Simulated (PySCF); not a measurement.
# AsF3 (arsenic trifluoride): CCSD(T)/cc-pVDZ

What is the vertical singlet–triplet gap of AsF3 (arsenic trifluoride) at CCSD(T)/cc-pVDZ? The job is set up through a Python script.

The results are computed with PySCF 2.14.0.

2 further runs of the same task are left out: 2 set aside as unsound or not needed. Runs told in other sessions of the task aren't counted.

**Experimental background.**

Arsenic trifluoride is a pyramidal molecule of C₃ᵥ symmetry. The values below are for the gas and are taken from reference works.

The As–F bond length is given as 1.706 Å [8], as 1.710 Å from electron diffraction and microwave work [7], and, in an older value, as 1.712 ± 0.005 Å [9]. The F–As–F angle is given as 95.8° [5], 95.9°, again from electron diffraction and microwave work [7], and 96.2° [6]. These values span 0.006 Å and 0.4°. A rotational constant of 0.1961011 cm⁻¹ is listed [10]; its size matches B, for rotation about an axis perpendicular to the threefold axis. Arsenic and fluorine each have a single stable isotope, so it refers to one isotopologue.

The vibrational frequencies are 738.5 cm⁻¹ for the symmetric stretch ν₁ (A₁), 336.8 cm⁻¹ for the symmetric bend ν₂ (A₁), 698.8 cm⁻¹ for the degenerate stretch ν₃ (E) and 262.0 cm⁻¹ for the degenerate bend ν₄ (E) [4]. Anharmonicity places observed stretching fundamentals below the harmonic frequencies, here by roughly 1%, which is far more than the last quoted digit.

The electric dipole moment is 2.59 ± 0.05 D [3]. In the ultraviolet photoelectron spectrum the first band, assigned to ionisation from an a₁ orbital, has a vertical energy of 13.00 eV [11].

The enthalpy of formation of the gas from the elements is −187.80 kcal/mol at 298 K and −186.82 kcal/mol at 0 K [2]. An older compilation gives −218.3 kcal/mol at 25 °C [1]; this is about 30 kcal/mol more negative than the usual value, near −188 kcal/mol, and is doubtful. Zero-point energy is greater in the molecule than in the elements from which it forms, so a static reaction energy should be more negative than the 0 K enthalpy, by roughly 2 kcal/mol.

Sources

[1] a printed reference work, on standard heats of formation of inorganic compounds
[2] a printed reference work, on standard thermochemical data for arsenic and barium compounds
[3] a printed reference work, on gas-phase electric dipole moments of inorganic molecules
[4] a printed reference work, on vibrational frequencies of pyramidal inorganic molecules and ions
[5] a printed reference work, on bond angles and electron pair repulsion in molecules
[6] a printed reference work, on shapes of AB3 molecules and bond angles
[7] a printed reference work, on gas-phase structures of small inorganic molecules
[8] a printed reference work, on bond lengths and angles of gas-phase molecules
[9] a printed reference work, on bonding and structure of organoarsenic and organoantimony compounds
[10] a printed reference work, on rotational constants and geometries of four-atomic molecules
[11] a printed reference work, on ultraviolet photoelectron ionization energies of small molecules

The runs below aren't set against these values.

## 1. Starting point

AsF3: 4 atoms, total charge 0, spin state singlet. SMILES: `F[As](F)F`. Geometry: a GFN2-xTB relaxation, a rough one for these elements and not checked as a minimum.

Bond lengths: F1–As2 1.720 Å, As2–F3 1.720 Å, As2–F4 1.720 Å. Angles: F1–As2–F3 92.9°, F1–As2–F4 92.8°, F3–As2–F4 92.8°.

## 2. A single-point energy at CCSD(T)/cc-pVDZ

input.py

```python
# arsenic trifluoride
from pyscf import gto, cc

mol = gto.M(
    atom='F -0.422490 0.400770 1.336680; As -0.493240 -0.488210 -0.134190; F 1.191490 -0.833320 -0.106760; F -0.275770 0.920760 -1.095730',
    basis='cc-pvdz',
    verbose=4,
    max_memory=1860,
    spin=0,
)

mf = mol.RHF()
mf.conv_tol = 1e-10
mf.kernel()
if not mf.converged:
    mf = mf.newton().run(mf.mo_coeff, mf.mo_occ)

mycc = cc.CCSD(mf, frozen=12)
mycc.kernel()
e_t = mycc.ccsd_t()
e_tot = mycc.e_tot + e_t
print(f'total energy: {e_tot:.8f} hartree')
```

Started as:

```console
$ OMP_NUM_THREADS=1 python input.py
```

Standard output:

```text
PySCF version 2.14.0

[INPUT] num. atoms = 4
[INPUT] num. electrons = 60
[INPUT] charge = 0
[INPUT] spin (= nelec alpha-beta = 2S) = 0
[INPUT] symmetry False subgroup None
[INPUT] Mole.unit = angstrom
[INPUT] Symbol           X                Y                Z      unit          X                Y                Z       unit  Magmom
[INPUT]  1 F     -0.422490000000   0.400770000000   1.336680000000 AA   -0.798390390367   0.757345538942   2.525959116184 Bohr   0.0
[INPUT]  2 As    -0.493240000000  -0.488210000000  -0.134190000000 AA   -0.932088513680  -0.922583191274  -0.253582348655 Bohr   0.0
[INPUT]  3 F      1.191490000000  -0.833320000000  -0.106760000000 AA    2.251589780158  -1.574746574123  -0.201747161059 Bohr   0.0
[INPUT]  4 F     -0.275770000000   0.920760000000  -1.095730000000 AA   -0.521129773371   1.739984226455  -2.070629606470 Bohr   0.0

[... 46 lines left out ...]
converged SCF energy = -2532.55311770992
[... 12 lines left out ...]
Init t2, MP2 energy = -2533.23771465888  E_corr(MP2) -0.684596948961464
[... 12 lines left out ...]
CCSD converged
[... 2 lines left out ...]
total energy: -2533.25940028 hartree
```

Wall time 15 s (1 thread of Arm Neoverse V2, shared host); peak memory 0.25 GiB.

## 3. The triplet

input.py

```python
from pyscf import gto, cc

mol = gto.M(
    atom='F -0.422490 0.400770 1.336680; As -0.493240 -0.488210 -0.134190; F 1.191490 -0.833320 -0.106760; F -0.275770 0.920760 -1.095730',
    max_memory=1860,
    spin=2,
    basis='cc-pvdz',
    verbose=4,
    charge=0,
)

hf = mol.UHF()
hf.conv_tol = 1e-10
hf.kernel()
if not hf.converged:
    hf = hf.newton().run(hf.mo_coeff, hf.mo_occ)

mycc = cc.CCSD(hf, frozen=12)
mycc.kernel()
e_t = mycc.ccsd_t()
energy = mycc.e_tot + e_t
print(f'total energy: {energy:.8f} hartree')
```

Started as:

```console
$ OMP_NUM_THREADS=1 python input.py
```

Standard output:

```text
PySCF version 2.14.0

[INPUT] num. atoms = 4
[INPUT] num. electrons = 60
[INPUT] charge = 0
[INPUT] spin (= nelec alpha-beta = 2S) = 2
[INPUT] symmetry False subgroup None
[INPUT] Mole.unit = angstrom
[INPUT] Symbol           X                Y                Z      unit          X                Y                Z       unit  Magmom
[INPUT]  1 F     -0.422490000000   0.400770000000   1.336680000000 AA   -0.798390390367   0.757345538942   2.525959116184 Bohr   0.0
[INPUT]  2 As    -0.493240000000  -0.488210000000  -0.134190000000 AA   -0.932088513680  -0.922583191274  -0.253582348655 Bohr   0.0
[INPUT]  3 F      1.191490000000  -0.833320000000  -0.106760000000 AA    2.251589780158  -1.574746574123  -0.201747161059 Bohr   0.0
[INPUT]  4 F     -0.275770000000   0.920760000000  -1.095730000000 AA   -0.521129773371   1.739984226455  -2.070629606470 Bohr   0.0

[... 25 lines left out ...]
[... the frontier-level lines of each cycle are left out ...]
[... 3 lines left out ...]
[... 146 lines left out ...]
converged SCF energy = -2532.33530636067  <S^2> = 2.0176376  2S+1 = 3.0117355
[... 12 lines left out ...]
Init t2, MP2 energy = -0.670555295111381
[... 19 lines left out ...]
UCCSD converged
[... 2 lines left out ...]
total energy: -2533.02777758 hartree
```

It took 95 s on 1 thread of Arm Neoverse V2, shared host; peak memory 0.53 GiB.

## 4. Results

Level: CCSD(T)/cc-pVDZ, 12 core orbitals frozen.

```
                                                           quantity           value
                                              singlet: total energy  -2533.25940 Eh
                      singlet: dipole moment (Hartree–Fock density)          3.52 D
                       singlet: HOMO energy (Hartree–Fock orbitals)       -13.45 eV
                       singlet: LUMO energy (Hartree–Fock orbitals)         2.55 eV
                     singlet: HOMO–LUMO gap (Hartree–Fock orbitals)        16.00 eV
              singlet: correlation energy (12 core orbitals frozen)      -706.3 mEh
                                            singlet: (T) correction      -13.94 mEh
                                             singlet: T1 diagnostic           0.013
                                              triplet: total energy  -2533.02778 Eh
                      triplet: dipole moment (Hartree–Fock density)          3.80 D
triplet: HOMO energy (Hartree–Fock orbitals) (highest over α and β)        -7.39 eV
 triplet: LUMO energy (Hartree–Fock orbitals) (lowest over α and β)        -2.92 eV
              triplet: correlation energy (12 core orbitals frozen)      -692.5 mEh
                                            triplet: (T) correction      -14.56 mEh
                         triplet: ⟨S²⟩ of the reference determinant           2.018
                                             triplet: T1 diagnostic           0.017
                   vertical energy of the triplet above the singlet        6.303 eV
```

What this shows: At this shape the triplet lies 6.30 eV (145 kcal/mol) above the singlet. Mulliken charges (singlet) of the mean-field density run from -0.47 on F1 to +1.42 on As2; they depend strongly on the basis. The triples (singlet) make up 2.0 % of the correlation energy. Mulliken charges (triplet) of the mean-field density run from -0.43 on F3 to +1.25 on As2; they depend strongly on the basis. The triples (triplet) make up 2.1 % of the correlation energy.
